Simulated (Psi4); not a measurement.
**One shape, several levels: LiF (SMILES [Li][F])**

We compute a comparison of 4 runs (BHLYP/cc-pVTZ, PBE/cc-pVTZ, revPBE/cc-pVTZ, MP2/cc-pVTZ) of LiF. 

The calculation is run with Psi4 1.11.

1 further run of the same task is left out (it didn't finish).

**What is known from experiment.**

These values describe the gas-phase molecule, not the rock-salt crystal, and are taken from reference works.

Molecular spectroscopy gives a harmonic wavenumber ωe of 910.3 cm⁻¹ and a rotational constant Be of 1.345 cm⁻¹ for the X ¹Σ⁺ ground state [9]. Both fit the common isotopologue ⁷Li¹⁹F; with ⁶Li the first would be about 6% higher and the second about 12% higher. The counterpart of ωe is a computed harmonic wavenumber, not an anharmonic fundamental.

For the structure, one compilation gives an equilibrium distance of 1.56 Å [7] and another a bond length of 1.564 Å [8]. The second figure also follows from Be with the masses of ⁷Li and ¹⁹F.

The electric dipole moment is given as 6.3 D [2], 6.33 D [3] and 21.11 × 10⁻³⁰ C m [1]. The last two are the same value in different units, to within rounding.

In thermochemistry, the bond energy is put at 135.8 kcal/mol [4], 138 kcal/mol [6] and 573 kJ/mol [5], the last falling between the other two. These energies refer to separation into neutral atoms, although the molecule is strongly ionic near its equilibrium distance. Their spread of about 2 kcal/mol makes them a coarse test of a calculation.

For the gas-phase reaction Li + HF → LiF + H, the energy change is −0.95 kcal/mol with zero-point energy included and +3.50 kcal/mol without it [10]. The sign changes because the stiff vibration of HF holds much more zero-point energy than that of LiF. A difference of bare electronic energies therefore belongs beside the positive value.

Sources

[1] a printed reference work, on ionic bonding in gas-phase alkali halide molecules
[2] a printed reference work, on supercell quantum mechanical methods for crystal defects
[3] a printed reference work, on bond lengths and dipole moments of small molecules
[4] a printed reference work, on bonding in heteronuclear diatomic molecules
[5] a printed reference work, on melting points, boiling points and bond dissociation energies
[6] a printed reference work, on polar covalence and bond energies of gaseous halides
[7] a printed reference work, on thermodynamic properties and molecular dipole moments tables
[8] a printed reference work, on calculated and experimental geometries of small molecules
[9] a printed reference work, on spectroscopic constants of diatomic molecules
[10] a printed reference work, on ab initio potential surface of lithium-hydrogen fluoride reaction

The runs below aren't set against these values.

## Step 1: The molecule

LiF has 2 atoms, charge 0, and is taken as a singlet. SMILES: `[Li][F]`. The Li1–F2 distance was set to 1.794 Å, away from the relaxed value.

Bond lengths: Li1–F2 1.794 Å.

## Step 2: Energy and gradient at BHLYP/cc-pVTZ (run 1)

File fli.json:

```json
{
 "schema_name": "qcschema_input",
 "schema_version": 1,
 "molecule": {
  "schema_name": "qcschema_molecule",
  "schema_version": 2,
  "symbols": ["Li", "F"],
  "geometry": [-1.63223393, 0.536446, -0.84740233, 1.25559073, -0.41265949, 0.65186103],
  "molecular_charge": 0,
  "molecular_multiplicity": 1,
  "fix_symmetry": "c1",
  "fix_com": true,
  "fix_orientation": true
 },
 "driver": "gradient",
 "model": {
  "method": "bhhlyp",
  "basis": "cc-pVTZ"
 },
 "keywords": {
  "puream": true,
  "e_convergence": 1e-09,
  "d_convergence": 1e-08,
  "scf_type": "pk",
  "dft_radial_points": 99,
  "dft_spherical_points": 590,
  "scf_properties": ["MAYER_INDICES", "QUADRUPOLE", "MULLIKEN_CHARGES"]
 }
}
```

Run with:

```
$ psi4 --qcschema fli.json -n 1 --memory 2200MB
```

stdout:

```text
[...]
  Running in c1 symmetry.
[...]
  Nuclear repulsion =    7.965980216109051
[...]
  Multiplicity = 1
[...]
  Nalpha       = 6
  Nbeta        = 6
[...]
    Number of basis functions: 60
[...]
   @RKS iter   1:  -107.28066532958601   -4.84484e-01   1.01805e-02 DIIS/ADIIS
[...]
   @RKS iter   9:  -107.41204663780977   -3.08376e-12   2.55134e-09 DIIS
[...]
    Orbital Energies [Eh]
    ---------------------
    Doubly Occupied:
       1A    -25.118431     2A     -2.202306     3A     -1.124290
       4A     -0.354835     5A     -0.337024     6A     -0.337024
[...]
  @RKS Final Energy:  -107.41204663780977
   => Energetics <=
    Nuclear Repulsion Energy =              7.9659802161090507
    One-Electron Energy =                -167.1968094889224972
    Two-Electron Energy =                  58.2314210590831038
    DFT Exchange-Correlation Energy =      -6.4126384240794225
    Empirical Dispersion Energy =           0.0000000000000000
    VV10 Nonlocal Energy =                  0.0000000000000000
    Total Energy =                       -107.4120466378097660
[...]
  Mulliken Charges: (a.u.)
   Center  Symbol    Alpha    Beta     Spin     Total
       1    LI     1.22709  1.22709  0.00000  0.54582
       2     F     4.77291  4.77291  0.00000 -0.54582
   Total alpha =  6.00000, Total beta =  6.00000, Total charge = -0.00000
  Mayer Bond Indices:
[...]
  -Total Gradient:
     Atom            X                  Y                   Z
    ------   -----------------  -----------------  -----------------
       1       -0.036991462695     0.012157524940    -0.019204747927
       2        0.036985827633    -0.012155672934     0.019201822388
[...]
```

The result, in JSON:

```text
{
 "driver": "gradient",
 "model": {
  "method": "bhhlyp",
  "basis": "cc-pVTZ"
 },
 "success": true,
 "return_result": [-0.03699146269510449, 0.012157524940268866, -0.019204747926603247, 0.036985827632788223, -0.012155672934097, 0.0192018223882522],
 "properties": {
  "calcinfo_nbasis": 60,
  "calcinfo_nmo": 60,
  "calcinfo_nalpha": 6,
  "calcinfo_nbeta": 6,
  "calcinfo_natom": 2,
  "nuclear_repulsion_energy": 7.965980216109051,
  "return_energy": -107.41204663780977,
  "return_gradient": [-0.03699146269510449, 0.012157524940268866, -0.019204747926603247, 0.036985827632788223, -0.012155672934097, 0.0192018223882522],
  "scf_one_electron_energy": -167.1968094889225,
  "scf_two_electron_energy": 58.231421059083104,
  "scf_xc_energy": -6.4126384240794225,
  "scf_dipole_moment": [-2.416882191995901, 0.7943266739423747, -1.2547655562633486],
  "scf_total_energy": -107.41204663780977,
  "scf_total_gradient": [-0.03699146269510449, 0.012157524940268866, -0.019204747926603247, 0.036985827632788223, -0.012155672934097, 0.0192018223882522],
  "scf_iterations": 9
 }
}
```

It took 14 s on 1 thread of Intel Xeon at 2.50GHz (Skylake/Cascade Lake), shared host; peak memory 0.52 GiB.

## Step 3: Energy and gradient at PBE/cc-pVTZ (run 2)

File calc.py:

```python
import psi4

psi4.set_memory('2200 MB')
psi4.set_num_threads(1)
psi4.set_output_file('psi4.out', False)

m = psi4.geometry("""
0 1
Li
F 1 1.7936
symmetry c1
""")

psi4.set_options({
    'puream': True,
    'e_convergence': 1e-09,
    'd_convergence': 1e-08,
    'scf_type': 'pk',
    'dft_radial_points': 99,
    'dft_spherical_points': 590,
})

result, w = psi4.gradient('pbe/cc-pVTZ', return_wfn=True)
psi4.oeprop(w, 'MULLIKEN_CHARGES', 'QUADRUPOLE', 'LOWDIN_CHARGES', title='PBE')
print('gradient / Eh bohr^-1')
print(result.np.round(6))
print(f'energy = {w.energy():.10f} Eh')
```

Run with:

```
$ python calc.py
```

psi4.out:

```text
[...]
  Running in c1 symmetry.
[...]
  Nuclear repulsion =    7.965981650362400
[...]
  Multiplicity = 1
[...]
  Nalpha       = 6
  Nbeta        = 6
[...]
    Number of basis functions: 60
[...]
   @RKS iter   1:  -107.16892203923931   -2.73524e-01   1.15741e-02 DIIS/ADIIS
[...]
   @RKS iter  10:  -107.33488488163695   -6.39488e-13   5.28672e-09 DIIS
[...]
  @RKS Final Energy:  -107.33488488163695
   => Energetics <=
    Nuclear Repulsion Energy =              7.9659816503623997
    One-Electron Energy =                -166.9057846746837868
    Two-Electron Energy =                  63.8559479463991195
    DFT Exchange-Correlation Energy =     -12.2510298037146868
    Empirical Dispersion Energy =           0.0000000000000000
    VV10 Nonlocal Energy =                  0.0000000000000000
    Total Energy =                       -107.3348848816369525
[...]
  -Total Gradient:
     Atom            X                  Y                   Z
    ------   -----------------  -----------------  -----------------
       1       -0.000000000000     0.000000000000    -0.037192601134
       2       -0.000000000000     0.000000000000     0.037175898601
[...]
  Mulliken Charges: (a.u.)
   Center  Symbol    Alpha    Beta     Spin     Total
       1    LI     1.27767  1.27767  0.00000  0.44466
       2     F     4.72233  4.72233  0.00000 -0.44466
   Total alpha =  6.00000, Total beta =  6.00000, Total charge = -0.00000
  Lowdin Charges: (a.u.)
   Center  Symbol    Alpha    Beta     Spin     Total
       1    LI     1.44961  1.44961  0.00000  0.10078
       2     F     4.55039  4.55039  0.00000 -0.10078
  Total alpha =  6.00000, Total beta =  6.00000, Total charge = -0.00000
```

The script printed:

```text
gradient / Eh bohr^-1
[[-0.        0.       -0.037193]
 [-0.        0.        0.037176]]
energy = -107.3348848816 Eh
```

Run time: 16 s. Hardware: 1 thread of Intel Xeon at 2.50GHz (Skylake/Cascade Lake), shared host; peak memory 0.49 GiB.

## Step 4: Energy and forces at revPBE/cc-pVTZ (run 3)

File calc.py:

```python
import psi4

psi4.set_memory('2200 MB')
psi4.set_num_threads(1)
psi4.set_output_file('output.dat', False)

molecule = psi4.geometry("""
0 1
Li    -0.863741     0.283875    -0.448426
F      0.664430    -0.218370     0.344950
symmetry c1
""")

psi4.set_options({
    'basis': 'cc-pVTZ',
    'puream': True,
    'e_convergence': 1e-09,
    'd_convergence': 1e-08,
    'scf_type': 'pk',
    'dft_radial_points': 99,
    'dft_spherical_points': 590,
})

energy_value, wavefunction = psi4.gradient("revpbe", return_wfn=True)
psi4.oeprop(wavefunction, "QUADRUPOLE", "LOWDIN_CHARGES", "MULLIKEN_CHARGES")
print('gradient / Eh bohr^-1')
print(energy_value.np.round(6))
print(f'energy = {wavefunction.energy():.10f} Eh')
for k, v in sorted(psi4.core.scalar_variables().items()):
    print(f'{k:45s} {v:18.10f}')
```

Run with:

```
$ python calc.py
```

output.dat:

```text
[...]
  Running in c1 symmetry.
[...]
  Nuclear repulsion =    7.965980210887801
[...]
  Multiplicity = 1
[...]
  Nalpha       = 6
  Nbeta        = 6
[...]
    Number of basis functions: 60
[...]
   @RKS iter   1:  -107.25021654162725   -2.68331e-01   1.15746e-02 DIIS/ADIIS
[...]
   @RKS iter  10:  -107.41815959039606   -9.80549e-13   4.51556e-09 DIIS
[...]
  @RKS Final Energy:  -107.41815959039606
   => Energetics <=
    Nuclear Repulsion Energy =              7.9659802108878006
    One-Electron Energy =                -166.9160135154737077
    Two-Electron Energy =                  63.8729922950741269
    DFT Exchange-Correlation Energy =     -12.3411185808842863
    Empirical Dispersion Energy =           0.0000000000000000
    VV10 Nonlocal Energy =                  0.0000000000000000
    Total Energy =                       -107.4181595903960584
[...]
  -Total Gradient:
     Atom            X                  Y                   Z
    ------   -----------------  -----------------  -----------------
       1       -0.000000000000     0.000000000000    -0.035116870960
       2        0.000000000000    -0.000000000000     0.035100075497
[...]
  Mulliken Charges: (a.u.)
   Center  Symbol    Alpha    Beta     Spin     Total
       1    LI     1.27508  1.27508  0.00000  0.44985
       2     F     4.72492  4.72492  0.00000 -0.44985
   Total alpha =  6.00000, Total beta =  6.00000, Total charge =  0.00000
  Lowdin Charges: (a.u.)
   Center  Symbol    Alpha    Beta     Spin     Total
       1    LI     1.44847  1.44847  0.00000  0.10306
       2     F     4.55153  4.55153  0.00000 -0.10306
  Total alpha =  6.00000, Total beta =  6.00000, Total charge =  0.00000
```

The script printed:

```text
gradient / Eh bohr^-1
[[-0.        0.       -0.035117]
 [ 0.       -0.        0.0351  ]]
energy = -107.4181595904 Eh
CURRENT ENERGY                                   -107.4181595904
CURRENT REFERENCE ENERGY                         -107.4181595904
DD SOLVATION ENERGY                                 0.0000000000
DFT FUNCTIONAL TOTAL ENERGY                      -107.4181595904
DFT TOTAL ENERGY                                 -107.4181595904
DFT VV10 ENERGY                                     0.0000000000
DFT XC ENERGY                                     -12.3411185809
GRID ELECTRONS ALPHA                                5.9999997950
GRID ELECTRONS BETA                                 5.9999997950
GRID ELECTRONS TOTAL                               11.9999995901
NUCLEAR REPULSION ENERGY                            7.9659802109
ONE-ELECTRON ENERGY                              -166.9160135155
PCM POLARIZATION ENERGY                             0.0000000000
PE ENERGY                                           0.0000000000
SCF ITERATION ENERGY                             -107.4181595904
SCF ITERATIONS                                     10.0000000000
SCF TOTAL ENERGY                                 -107.4181595904
TWO-ELECTRON ENERGY                                63.8729922951
XC GRID RADIAL POINTS                              99.0000000000
XC GRID SPHERICAL POINTS                          590.0000000000
XC GRID TOTAL POINTS                           113723.0000000000
```

Run time: 15 s. Hardware: 1 thread of Intel Xeon at 2.50GHz (Skylake/Cascade Lake), shared host; peak memory 0.49 GiB.

## Step 5: The energy at MP2/cc-pVTZ (run 4)

File fli_ase.py:

```python
import numpy as np
from ase.calculators.psi4 import Psi4
from ase import Atoms

mol = Atoms(['Li', 'F'], positions=[
    [-0.863741, 0.283875, -0.448426],
    [0.664430, -0.218370, 0.344950],
])
calc = Psi4(atoms=mol, method='mp2', basis='cc-pVTZ', memory='2200MB', num_threads=1, charge=0, multiplicity=1, label='fli')
calc.psi4.set_options({'puream': True, 'e_convergence': 1e-09, 'd_convergence': 1e-08, 'scf_type': 'pk', 'num_frozen_docc': 1, 'mp2_type': 'conv'})
mol.calc = calc

print(f'energy: {mol.get_potential_energy():.6f} eV')
```

Run with:

```
$ python fli_ase.py
```

fli.dat:

```text
[...]
  Running in c1 symmetry.
[...]
  Nuclear repulsion =    7.965980210887803
[...]
  Multiplicity = 1
[...]
  Nalpha       = 6
  Nbeta        = 6
[...]
    Number of basis functions: 60
[...]
   @RHF iter   1:  -106.86941376088379   -6.77762e-01   8.69198e-03 DIIS/ADIIS
[...]
   @RHF iter  10:  -106.96925376439449   -3.01270e-12   2.60185e-09 DIIS
[...]
  @RHF Final Energy:  -106.96925376439449
   => Energetics <=
    Nuclear Repulsion Energy =              7.9659802108878033
    One-Electron Energy =                -167.2946567825503621
    Two-Electron Energy =                  52.3594228072680679
    Total Energy =                       -106.9692537643944945
[...]
 Multipole Moments:
 ------------------------------------------------------------------------------------
     Multipole            Electronic (a.u.)      Nuclear  (a.u.)        Total (a.u.)
 ------------------------------------------------------------------------------------
 L = 1.  Multiply by 2.5417464519 to convert [e a0] to [Debye]
 Dipole X            :         -3.1805424            0.6825725           -2.4979699
 Dipole Y            :          1.0453094           -0.2243326            0.8209768
 Dipole Z            :         -1.6512327            0.3543691           -1.2968636
 Magnitude           :                                                    2.9318444
[...]
	SCS-MP2 Total Energy (a.u.)        :  -107.25628411733965
	SOS-MP2 Total Energy (a.u.)        :  -107.23128808906540
	SCSN-MP2 Total Energy (a.u.)       :  -107.10123279368250
[...]
	SOS-PI-MP2 Total Energy (a.u.)     :  -107.27496047651056
[...]
	MP2 Total Energy (a.u.)            :  -107.26260378644298
[...]
```

The script printed:

```text
energy: -2918.764118 eV
```

It took 6.6 s on 1 thread of Intel Xeon at 2.50GHz (Skylake/Cascade Lake), shared host; peak memory 0.34 GiB.

## Step 6: The series

| run | level | task | frozen core orbitals | energy (Eh) | dipole moment (D) | HOMO energy (eV) | LUMO energy (eV) | wall time |
| --- | --- | --- | --- | --- | --- | --- | --- | --- |
| 1 | BHLYP/cc-pVTZ | gradient | 0 | -107.412047 | 7.21 | -9.17 | -1.09 | 14 s |
| 2 | PBE/cc-pVTZ | gradient | 0 | -107.334885 | 6.85 | -5.49 | -1.72 | 16 s |
| 3 | revPBE/cc-pVTZ | gradient | 0 | -107.418160 | 6.86 | -5.41 | -1.86 | 15 s |
| 4 | MP2/cc-pVTZ | energy | 1 | -107.262604 | – | -12.26 | -0.30 | 6.6 s |

## Step 7: Outcome

| quantity | value |
| --- | --- |
| run 4: total energy | -107.26260 Eh |
| run 4: HOMO energy (Hartree–Fock orbitals) | -12.26 eV |
| run 4: LUMO energy (Hartree–Fock orbitals) | -0.30 eV |
| run 4: HOMO–LUMO gap (Hartree–Fock orbitals) | 11.96 eV |
| run 4: correlation energy (1 core orbital frozen) | -293.4 mEh |

What this shows: Over runs 1, 2, 3 the dipole moment (its size) runs from 6.85 D (PBE/cc-pVTZ) to 7.21 D (BHLYP/cc-pVTZ). Over runs 1, 2, 3 the HOMO–LUMO gap runs from 3.55 eV (revPBE/cc-pVTZ) to 8.08 eV (BHLYP/cc-pVTZ). Totals of different functionals can't be ranked against each other. All runs together took 51 s, the longest 16 s.
